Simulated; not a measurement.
# CH6Si (methylsilane), step by step

Aim: a series of 24 runs (HF/STO-3G, UHF/STO-3G, HF/3-21G, UHF/3-21G, HF/6-31G*, UHF/6-31G*, B3LYP/6-31G*, UB3LYP/6-31G*, and more) of CH6Si. 

Program for the calculation: unnamed code.

**Experimental background.**

Methylsilane is a symmetric rotor whose threefold axis runs along the C–Si bond. A compilation of rotational spectroscopy gives the rotational constant B, perpendicular to that axis, as 10968.96 MHz [5]. The compiled C–Si bond length is 1.867 Å [4], and the compiled electric dipole moment of the gas-phase molecule is 0.735 D [1].

The gas-phase heat of formation from the elements is listed as −8.0 kcal/mol, a compiled experimental value [3]. For breaking one Si–H bond to give CH₃SiH₂ and H, a reference work lists an enthalpy of 374.9 kJ/mol at 298 K [6]; this is an older value, and later work puts it higher. Zero-point energy, only partly offset by thermal terms, places this enthalpy roughly 20 kJ/mol below the static bond energy.

Fragmentation on ionization was studied in the gas phase by electron impact with the retarding potential difference method. The compiled appearance energies are 11.45 ± 0.05 eV for CH₄Si⁺, formed with loss of H₂, 11.80 ± 0.05 eV for CH₅Si⁺, formed with loss of H, and 14.05 ± 0.05 eV for CH₃Si⁺, formed with loss of H₂ and H [2]. Among these three channels, loss of H₂ thus opens first, 0.35 eV below loss of a hydrogen atom. These energies are onsets of ion formation, not adiabatic reaction energies.

Sources

[1] a printed reference work, on gas-phase electric dipole moments of small molecules
[2] a printed reference work, on ionization and appearance potentials of silicon compounds
[3] a printed reference work, on calculated and experimental heats of formation of molecules
[4] a printed reference work, on pi bonding and geometry of small molecules
[5] a printed reference work, on rotational energy levels of symmetric rotor molecules
[6] a printed reference work, on bond dissociation energies of polyatomic molecules

The runs below aren't set against these values.

## 1. Starting point

CH6Si: 8 atoms, total charge 0, spin state singlet. SMILES: `C[SiH3]`. The shape is that of a PBE0-D4/def2-TZVP optimisation. The run starts from this shape.

Bond lengths: C1–Si2 1.871 Å, C1–H3 1.092 Å, C1–H4 1.092 Å, C1–H5 1.092 Å, Si2–H6 1.488 Å, Si2–H7 1.488 Å, Si2–H8 1.488 Å. Some angles: C1–Si2–H6 110.7°, C1–Si2–H7 110.7°, C1–Si2–H8 110.7°, Si2–C1–H3 110.8°, Si2–C1–H4 110.8°, Si2–C1–H5 110.8°, H6–Si2–H7 108.2°, H6–Si2–H8 108.2°, H7–Si2–H8 108.2°, H3–C1–H4 108.1°.

## 2. A geometry optimisation at HF/STO-3G (run 1)

File in.yaml:

```yaml
crystal:
  periodic: [false, false, false]
  atoms:
    - symbol: C
      position_ang: [-0.181500, 0.239740, -0.940300]
    - symbol: Si
      position_ang: [0.162420, -0.214550, 0.841500]
    - symbol: H
      position_ang: [-1.240470, 0.112510, -1.175580]
    - symbol: H
      position_ang: [0.395470, -0.391420, -1.619800]
    - symbol: H
      position_ang: [0.086600, 1.280720, -1.133860]
    - symbol: H
      position_ang: [-0.624960, 0.646220, 1.765390]
    - symbol: H
      position_ang: [1.605560, -0.040010, 1.159870]
    - symbol: H
      position_ang: [-0.203110, -1.633210, 1.102780]
basis:
  gaussian: {orbitals: STO-3G}
hamiltonian: {xc: hf}
relax: {f_tol: 0.002}
output: {orbitals: {seedname: orbitals}}
```

Run with:

```console
$ dft run in.yaml --threads 1 --pin off --max-ram 3480MiB --events-out events.jsonl --progress --plain --runs-dir runs
```

The program printed, cut to the lines that bear on the results:

```text
Warning: RAYON_NUM_THREADS=1 ignored (pool sized by the plan → 1); use --threads N
[...]
Functional definition: HF
  name "HF"
[...]
267 factors; integrals over basis functions are off by at most 9.0e-6 eV
[...]
mean field -8884.65002492 eV, -326.5048661838 hartree, gradient 2.6e-5 eV, S^2 0.000000; 0 other end points of the search recorded, 0 dependent functions left out
[...]
reference -8884.65002492 eV, -326.5048661838 hartree; 13, 13 occupied and 7, 7 virtual orbitals, 267 factors
relax step   1: F+E_penalty+E_count = -8884.65002492 eV  Δ(F+E_penalty+E_count) = +0.000e0 eV  max|allowed force component| = 1.682e0 eV/Å  Δτ_max = 0.0000 Å  (21 SCF iters, accepted)
[...]
relax step   4: F+E_penalty+E_count = -8884.83886472 eV  Δ(F+E_penalty+E_count) = -3.353e-5 eV  max|allowed force component| = 3.704e-3 eV/Å  Δτ_max = 0.0020 Å  (17 SCF iters, accepted)
[...]
relax step   5: F+E_penalty+E_count = -8884.83886751 eV  Δ(F+E_penalty+E_count) = -2.795e-6 eV  max|allowed force component| = 1.319e-3 eV/Å  Δτ_max = 0.0004 Å  (17 SCF iters, accepted)
267 factors; integrals over basis functions are off by at most 9.1e-6 eV
[...]
mean field -8884.83886751 eV, -326.5118060210 hartree, gradient 6.8e-5 eV, S^2 0.000000; 1 other end points of the search recorded, 0 dependent functions left out
[...]
reference -8884.83886751 eV, -326.5118060210 hartree; 13, 13 occupied and 7, 7 virtual orbitals, 267 factors
Total energy: -8884.83886751 eV, -326.5118060210 hartree
Atom 0 at    -0.177736     0.234780    -0.920840 Å, force     0.000255    -0.000336     0.001319 eV/Å
Atom 1 at     0.164428    -0.217194     0.851865 Å, force    -0.000186     0.000245    -0.000962 eV/Å
Atom 2 at    -1.225327     0.111485    -1.162779 Å, force    -0.000006     0.000025    -0.000146 eV/Å
Atom 3 at     0.390238    -0.385987    -1.601454 Å, force    -0.000028     0.000060    -0.000134 eV/Å
Atom 4 at     0.085066     1.265233    -1.121550 Å, force    -0.000048     0.000023    -0.000140 eV/Å
Atom 5 at    -0.593900     0.612551     1.723869 Å, force     0.000100    -0.000094    -0.000020 eV/Å
Atom 6 at     1.546451    -0.046074     1.142826 Å, force    -0.000126    -0.000046     0.000036 eV/Å
Atom 7 at    -0.189209    -1.574795     1.088063 Å, force     0.000039     0.000125     0.000048 eV/Å
Dipole moment:    -0.002779     0.003673    -0.014406 e Å
```

Wall time 1.4 s (1 thread of Arm Neoverse V1, shared host).

Step by step:

| step | energy from the first frame kept (eV) | largest force (eV/Å) |
| --- | --- | --- |
| 1 | 0.0000 | 1.7477 |
| 2 | -0.1865 | 0.3510 |
| 3 | -0.1888 | 0.0173 |
| 4 | -0.1888 | 0.0042 |
| 5 | -0.1888 | 0.0014 |

After the run. Bond lengths: C1–Si2 1.861 Å, C1–H3 1.082 Å, C1–H4 1.082 Å, C1–H5 1.082 Å, Si2–H6 1.423 Å, Si2–H7 1.423 Å, Si2–H8 1.423 Å. Some angles: C1–Si2–H6 110.1°, C1–Si2–H7 110.1°, C1–Si2–H8 110.1°, Si2–C1–H3 111.3°, Si2–C1–H4 111.3°, Si2–C1–H5 111.3°, H6–Si2–H7 108.8°, H6–Si2–H8 108.8°, H7–Si2–H8 108.8°, H3–C1–H4 107.6°.

## 3. The harmonic vibrations at HF/STO-3G (run 2)

File input.yaml:

```yaml
crystal:
  periodic: [false, false, false]
  atoms:
    - {symbol: C, position_ang: [-0.177736, 0.234780, -0.920840]}
    - {symbol: Si, position_ang: [0.164428, -0.217194, 0.851865]}
    - {symbol: H, position_ang: [-1.225327, 0.111485, -1.162779]}
    - {symbol: H, position_ang: [0.390238, -0.385987, -1.601454]}
    - {symbol: H, position_ang: [0.085066, 1.265233, -1.121550]}
    - {symbol: H, position_ang: [-0.593900, 0.612551, 1.723869]}
    - {symbol: H, position_ang: [1.546451, -0.046074, 1.142826]}
    - {symbol: H, position_ang: [-0.189209, -1.574795, 1.088063]}
basis:
  gaussian: {orbitals: STO-3G}
magnetization: {spin_polarized: false, initial_magnetization: 0}
hamiltonian: {xc: hf}
phonons: {temperatures: {t_min: 298.15, t_max: 298.15, t_step: 1}}
```

Run with:

```console
$ dft run input.yaml --threads 1 --pin off --max-ram 3480MiB --events-out events.jsonl --progress --plain --runs-dir runs
```

The program printed, cut to the lines that bear on the results:

```text
Warning: RAYON_NUM_THREADS=1 ignored (pool sized by the plan → 1); use --threads N
[... 2 set-up lines as earlier in the session ...]
[...]
268 factors; integrals over basis functions are off by at most 9.0e-6 eV
[...]
mean field -8884.83887200 eV, -326.5118061857 hartree, gradient 1.1e-5 eV, S^2 0.000000; 0 other end points of the search recorded, 0 dependent functions left out
[...]
reference -8884.83887200 eV, -326.5118061857 hartree; 13, 13 occupied and 7, 7 virtual orbitals, 268 factors
[...]
268 factors; integrals over basis functions are off by at most 9.0e-6 eV
[...]
mean field -8884.83863499 eV, -326.5117974760 hartree, gradient 1.1e-6 eV, S^2 0.000000; 0 other end points of the search recorded, 0 dependent functions left out
[...]
reference -8884.83863499 eV, -326.5117974760 hartree; 13, 13 occupied and 7, 7 virtual orbitals, 268 factors
[...]
268 factors; integrals over basis functions are off by at most 9.0e-6 eV
[...]
Total energy: -8884.83887200 eV, -326.5118061857 hartree
Atom 0 at    -0.177736     0.234780    -0.920840 Å, force     0.000235    -0.000317     0.001349 eV/Å
Atom 1 at     0.164428    -0.217194     0.851865 Å, force    -0.000199     0.000228    -0.000921 eV/Å
Atom 2 at    -1.225327     0.111485    -1.162779 Å, force    -0.000000     0.000028    -0.000168 eV/Å
Atom 3 at     0.390238    -0.385987    -1.601454 Å, force    -0.000016     0.000051    -0.000161 eV/Å
Atom 4 at     0.085066     1.265233    -1.121550 Å, force    -0.000046     0.000022    -0.000154 eV/Å
Atom 5 at    -0.593900     0.612551     1.723869 Å, force     0.000119    -0.000119    -0.000030 eV/Å
Atom 6 at     1.546451    -0.046074     1.142826 Å, force    -0.000144    -0.000049     0.000028 eV/Å
Atom 7 at    -0.189209    -1.574795     1.088063 Å, force     0.000050     0.000155     0.000057 eV/Å
Dipole moment:    -0.002780     0.003674    -0.014408 e Å
Vibrations: 188.89 696.48 696.50 869.10 1122.93 1122.94 1193.70 1241.54 1241.55 1683.43 1852.96 1852.97 2870.55 2918.64 2918.66 3569.59 3751.96 3751.98 cm⁻¹, zero-point energy 2.079486 eV
```

It took 8.4 s on 1 thread of Arm Neoverse V1, shared host.

Runs 3 to 23 aren't shown in full; the table further down has their settings and results.

## 4. Vibrational wavenumbers at SVWN5/def2-TZVP (run 24)

File molecule.yaml:

```yaml
crystal:
  periodic: [false, false, false]
  atoms:
    - {symbol: C, position_ang: [-0.180449, 0.238362, -0.934876]}
    - {symbol: Si, position_ang: [0.161183, -0.212910, 0.835072]}
    - {symbol: H, position_ang: [-1.247531, 0.110313, -1.173134]}
    - {symbol: H, position_ang: [0.400723, -0.397099, -1.620629]}
    - {symbol: H, position_ang: [0.089261, 1.287460, -1.131028]}
    - {symbol: H, position_ang: [-0.629681, 0.651725, 1.766436]}
    - {symbol: H, position_ang: [1.612348, -0.038271, 1.157745]}
    - {symbol: H, position_ang: [-0.205845, -1.639578, 1.100415]}
basis:
  gaussian:
    orbitals: def2-TZVP
hamiltonian:
  xc: {name: SVWN5}
phonons:
  temperatures: {t_min: 298.15, t_max: 298.15, t_step: 1}
```

Run with:

```console
$ dft run molecule.yaml --threads 1 --pin off --max-ram 3480MiB --events-out events.jsonl --progress --plain --runs-dir runs
```

The program printed, cut to the lines that bear on the results:

```text
Warning: RAYON_NUM_THREADS=1 ignored (pool sized by the plan → 1); use --threads N
Functional definition: SVWN5
  name "SVWN5"
[...]
696 factors; their error is unknown
[...]
mean field -8970.07866435 eV, -329.6443107771 hartree, gradient 3.5e-5 eV, S^2 0.000000; 0 other end points of the search recorded, 0 dependent functions left out
[...]
reference -8970.07870001 eV, -329.6443120876 hartree; 13, 13 occupied and 91, 91 virtual orbitals, 696 factors
[...]
696 factors; their error is unknown
[...]
mean field -8970.07851771 eV, -329.6443053883 hartree, gradient 2.6e-6 eV, S^2 0.000000; 0 other end points of the search recorded, 0 dependent functions left out
[...]
reference -8970.07855337 eV, -329.6443066989 hartree; 13, 13 occupied and 91, 91 virtual orbitals, 696 factors
[...]
696 factors; their error is unknown
[...]
Total energy: -8970.07870001 eV, -329.6443120876 hartree
Atom 0 at    -0.180449     0.238362    -0.934876 Å, force     0.000020    -0.000051     0.000098 eV/Å
Atom 1 at     0.161183    -0.212910     0.835072 Å, force    -0.000046     0.000040    -0.000139 eV/Å
Atom 2 at    -1.247531     0.110313    -1.173134 Å, force     0.000216    -0.000022     0.000188 eV/Å
Atom 3 at     0.400723    -0.397099    -1.620629 Å, force    -0.000070     0.000080     0.000270 eV/Å
Atom 4 at     0.089261     1.287460    -1.131028 Å, force    -0.000022    -0.000193     0.000178 eV/Å
Atom 5 at    -0.629681     0.651725     1.766436 Å, force     0.000006     0.000012    -0.000219 eV/Å
Atom 6 at     1.612348    -0.038271     1.157745 Å, force    -0.000079     0.000035    -0.000189 eV/Å
Atom 7 at    -0.205845    -1.639578     1.100415 Å, force    -0.000025     0.000099    -0.000187 eV/Å
Dipole moment:    -0.034366     0.045396    -0.178059 e Å
Vibrations: 198.03 488.64 488.65 706.13 840.96 840.98 881.01 904.79 904.80 1210.47 1377.86 1377.88 2153.82 2162.26 2162.28 2971.93 3062.20 3062.24 cm⁻¹, zero-point energy 1.599082 eV
```

Wall time 43 s (1 thread of Arm Neoverse V1, shared host); peak memory 0.11 GiB.

## 5. The series

| run | level | task | walk f tol | partner | energy (Eh) | dipole moment (D) | wall time |
| --- | --- | --- | --- | --- | --- | --- | --- |
| 1 | HF/STO-3G | optimise | 0.002 | base | -326.511806 | 0.07 | 1.4 s |
| 2 | HF/STO-3G | frequencies | – | base | -326.511806 | 0.07 | 8.4 s |
| 3 | UHF/STO-3G | energy | – | cation | -326.154414 | – | 0.16 s |
| 4 | UHF/STO-3G | optimise | – | cation | -326.207868 | – | 2.2 s |
| 5 | HF/3-21G | optimise | 0.002 | base | -328.526111 | 0.63 | 1.5 s |
| 6 | HF/3-21G | frequencies | – | base | -328.526111 | 0.63 | 7.8 s |
| 7 | UHF/3-21G | energy | – | cation | -328.126227 | – | 0.44 s |
| 8 | UHF/3-21G | optimise | – | cation | -328.180653 | – | 2.7 s |
| 9 | HF/6-31G* (Cartesian functions) | optimise | 0.002 | base | -330.272413 | 0.68 | 2.6 s |
| 10 | HF/6-31G* (Cartesian functions) | frequencies | – | base | -330.272413 | 0.68 | 20 s |
| 11 | UHF/6-31G* (Cartesian functions) | energy | – | cation | -329.876357 | – | 0.91 s |
| 12 | UHF/6-31G* (Cartesian functions) | optimise | – | cation | -329.928995 | – | 4.8 s |
| 13 | B3LYP/6-31G* (Cartesian functions) | optimise | 0.002 | base | -331.210874 | 0.82 | 7.8 s |
| 14 | B3LYP/6-31G* (Cartesian functions) | frequencies | – | base | -331.210874 | 0.82 | 44 s |
| 15 | UB3LYP/6-31G* (Cartesian functions) | energy | – | cation | -330.787893 | – | 18 s |
| 16 | UB3LYP/6-31G* (Cartesian functions) | optimise | – | cation | -330.828524 | – | 31 s |
| 17 | PBE/def2-SVP | optimise | 0.002 | base | -330.858158 | 0.83 | 7.2 s |
| 18 | PBE/def2-SVP | frequencies | – | base | -330.858158 | 0.83 | 38 s |
| 19 | MP2/6-31G* (Cartesian functions) | optimise | 0.002 | base | -330.485227 | 0.74 | 4.2 s |
| 20 | MP2/6-31G* (Cartesian functions) | frequencies | – | base | -330.485227 | 0.74 | 27 s |
| 21 | UMP2/6-31G* (Cartesian functions) | energy | – | cation | -330.065023 | – | 2.2 s |
| 22 | UMP2/6-31G* (Cartesian functions) | optimise | – | cation | -330.110830 | – | 9.9 s |
| 23 | SVWN5/def2-TZVP | optimise | 0.002 | base | -329.644312 | 0.90 | 7.8 s |
| 24 | SVWN5/def2-TZVP | frequencies | – | base | -329.644312 | 0.90 | 43 s |

## 6. What came out

| quantity | value |
| --- | --- |
| run 24, SVWN5/def2-TZVP: total energy | -329.64431 Eh |
| run 24, SVWN5/def2-TZVP: dipole moment | 0.90 D |
| run 24, SVWN5/def2-TZVP: largest force on an atom | 0.000 eV/Å |
| run 24, SVWN5/def2-TZVP: lowest harmonic wavenumber | 198 cm⁻¹ |
| run 24, SVWN5/def2-TZVP: highest harmonic wavenumber | 3062 cm⁻¹ |
| run 24, SVWN5/def2-TZVP: zero-point energy | 154.3 kJ/mol |
| vertical ionisation energy (to the doublet cation), HF/STO-3G | 9.725 eV |
| vertical ionisation energy (to the doublet cation), HF/6-31G* | 10.777 eV |
| vertical ionisation energy (to the doublet cation), B3LYP/6-31G* | 11.510 eV |
| vertical ionisation energy (to the doublet cation), MP2/6-31G* | 11.434 eV |
| adiabatic ionisation energy (to the doublet cation, no zero-point term), HF/STO-3G | 8.271 eV |
| adiabatic ionisation energy (to the doublet cation, no zero-point term), HF/6-31G* | 9.345 eV |
| adiabatic ionisation energy (to the doublet cation, no zero-point term), B3LYP/6-31G* | 10.404 eV |
| adiabatic ionisation energy (to the doublet cation, no zero-point term), MP2/6-31G* | 10.188 eV |

**Reading.** At HF/STO-3G: the vertical ionisation energy comes to 9.73 eV (224 kcal/mol). In a minimal basis such a difference can be off by several eV, whatever the method. At HF/6-31G*: the vertical ionisation energy comes to 10.78 eV (1040 kJ/mol). At B3LYP/6-31G*: removing an electron at fixed nuclei costs 11.51 eV (1111 kJ/mol). At MP2/6-31G*: removing an electron at fixed nuclei costs 11.43 eV (264 kcal/mol). At HF/STO-3G: the adiabatic ionisation energy (to the doublet cation, no zero-point term) is 8.27 eV (191 kcal/mol). Totals of different functionals can't be ranked against each other. In runs 1, 2, 3, 4 the basis is minimal, so the values are rough. All runs together took 4.9 min, the longest 44 s.
